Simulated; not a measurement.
# HS: composite energy at a relaxed geometry in Python

A script is to give a composite energy at a relaxed geometry; the system is HS. SMILES: [SH].

Program: an electronic-structure code, driven from Python. The levels of theory stand in the script. These are calculated values, not measurements.

### Step 1. The structure

Bond lengths: S1–H2 1.330 Å.

No structure file is read: the coordinates are typed or built in the script.

### Step 2. Script

Input file hs.py:

```python
# -*- coding: utf-8 -*-
import itertools

import dft as az
from ase.data import atomic_numbers, covalent_radii
import numpy as np

BASIS = "def2-SVP"
XC = "B3LYP"
VDW = "d3bj"

geometry_ang = [
    ("S", (0.56801, -0.18567, 0.29209)),
    ("H", (-0.56801, 0.18567, -0.29209)),
]
geometry = az.Crystal.molecule()
for symbol, xyz in geometry_ang:
    geometry = geometry.atom(symbol, xyz)

calc = (
    geometry.calculation()
    .basis(gaussian=BASIS)
    .functional(XC, dispersion=VDW)
    .spin("collinear", total=1)
)
symbols = [site.symbol for site in geometry.cartesian_sites]
start = np.array([site.position_ang for site in geometry.cartesian_sites], dtype=float)
data = calc.relax(force_tolerance=0.01, max_steps=100).run(threads=1).report
end = np.array(data["positions_ang"])
radius = [covalent_radii[atomic_numbers[s]] for s in symbols]
span = lambda where, i, j: np.linalg.norm(where[i] - where[j])
bonded = [(i, j) for i, j in itertools.combinations(range(len(symbols)), 2) if min(span(start, i, j), span(end, i, j)) < 1.2 * (radius[i] + radius[j])]
print("pair        before    after (A)")
for i, j in bonded:
    print(f"{symbols[i]}{i}-{symbols[j]}{j}".ljust(10), f"{span(start, i, j):8.4f} {span(end, i, j):8.4f}")

minimum = az.Crystal.molecule()
for symbol, place in zip(symbols, end):
    minimum = minimum.atom(symbol, place.tolist())
at_minimum = minimum.calculation().spin("collinear", total=1)
level = lambda method, basis: at_minimum.basis(gaussian=basis).correlation(method).run(threads=1).report
small, large, cluster = level("mp2", "cc-pVDZ"), level("mp2", "cc-pVTZ"), level("ccsd_t", "cc-pVDZ")
corr = lambda each: (each["free_energy_ev"] - each["reference_energy_ev"]) / 27.211386246
mp2_limit = (27 * corr(large) - 8 * corr(small)) / 19
pieces = {"HF / cc-pVTZ": large["reference_energy_ev"] / 27.211386246, "MP2 correlation, DZ-TZ limit": mp2_limit, "CCSD(T) - MP2 / cc-pVDZ": corr(cluster) - corr(small)}
for name, value in pieces.items():
    print(f"{name:32s} {value:14.6f} Ha")
print(f"{'sum':32s} {sum(pieces.values()):14.6f} Ha")
print("T1 diagnostic", round(cluster["correlation"]["coupled_cluster"]["t1_diagnostic"], 4))
```

### Step 3. What the engine is handed

The package turns the script's settings into the engine's input (first run):

```yaml
crystal:
  periodic: [false, false, false]
  atoms:
    - { symbol: S, position_ang: [0.56801, -0.18567, 0.29209] }
    - { symbol: H, position_ang: [-0.56801, 0.18567, -0.29209] }
basis:
  gaussian:
    orbitals: def2-SVP
hamiltonian:
  xc: b3lyp
  dispersion: d3bj
magnetization:
  spin_polarized: true
  initial_magnetization: 1.0
relax:
  f_tol: 0.01
  max_steps: 100
```

### Step 4. The run

Command:

```console
$ python hs.py
```

**Question.** What results will this script give? Wanted: T1 diagnostic; composite energy.

**Answer**, as computed:

| quantity | value |
| --- | --- |
| T1 diagnostic | 0.008 |
| composite energy | -398.296337 Ha |
| runs compared | 3 |

All 3 runs converged, in 22 to 57 cycles. A T1 diagnostic under about 0.02 supports a single-reference treatment, as here. Run 0: After 2 moves the largest shift is 0.013 Å. Reading the output:
- The sum leaves out core correlation, relativity, the Hartree-Fock basis error and zero-point energy; a DZ-TZ extrapolation is rough.
- The run takes the species as open-shell (spin multiplicity 2), which needn't be its ground state.
- b3lyp holds the VWN-RPA fit, as in Gaussian; the form of ORCA and Turbomole is b3lyp5.
- Inner cores stay frozen, so this is valence correlation.
- For Al to Cl the sets with a tight d function, cc-pV(X+d)Z, are usual.

**Sources of the measured values.**

HS is a diatomic radical with a single S–H σ bond and an unpaired electron in a π orbital that is essentially a sulfur 3p lone-pair orbital. All values here are taken from reference works.

The ground-state bond length is 1.341 Å [9], in line with the usual equilibrium distance. The harmonic frequency of the same state is 2697.0 cm⁻¹ [9]; this is an older value, and later measurements run from about the same figure to some 15 cm⁻¹ above it. The bond dissociation energy D₀ is given as 3.53 eV [8], which is low against the usual value of about 3.6 eV. As a D₀, it is smaller than the well depth of a calculated potential curve by the zero-point energy, about 0.17 eV.

The bond is only weakly polar, with a dipole moment of 0.758 D [7].

Removing an electron from the π shell takes 10.4219 ± 0.0004 eV [4]. Adding one fills that shell and gives closed-shell HS⁻; the electron affinity is listed as 2.319 ± 0.01 eV [5] and as 2.314 eV [6], a difference that lies within the uncertainty of the first.

For the gas-phase enthalpy of formation, the values are 143.0 ± 0.8 kJ/mol at 298 K [3], 138.5 ± 8 kJ/mol at 298 K [2] and 145 ± 20 kJ/mol [1]. They span 6.5 kJ/mol and agree within their uncertainties, the first being much the most tightly bounded.

Sources

[1] a printed reference work, on thermochemical and electrochemical data tables
[2] a printed reference work, on heats of formation of free radicals
[3] a printed reference work, on enthalpies of formation of free radicals
[4] a printed reference work, on ionisation energies of gas-phase atoms and small molecules
[5] a printed reference work, on electron affinities from negative-ion charge transfer reactions
[6] a printed reference work, on electron affinities and ionization of atoms and molecules
[7] a printed reference work, on electric dipole moments of small molecules
[8] a printed reference work, on spectroscopic constants of diatomic molecules
[9] a printed reference work, on ab initio calculations of small molecule properties

Cost: 5 timed runs behind this (inputs of 2 atoms) took 0.09 to 2 s of wall time each (median 0.26 s), on one thread of Arm Neoverse V2. The hosts were shared, and the program was a development build.
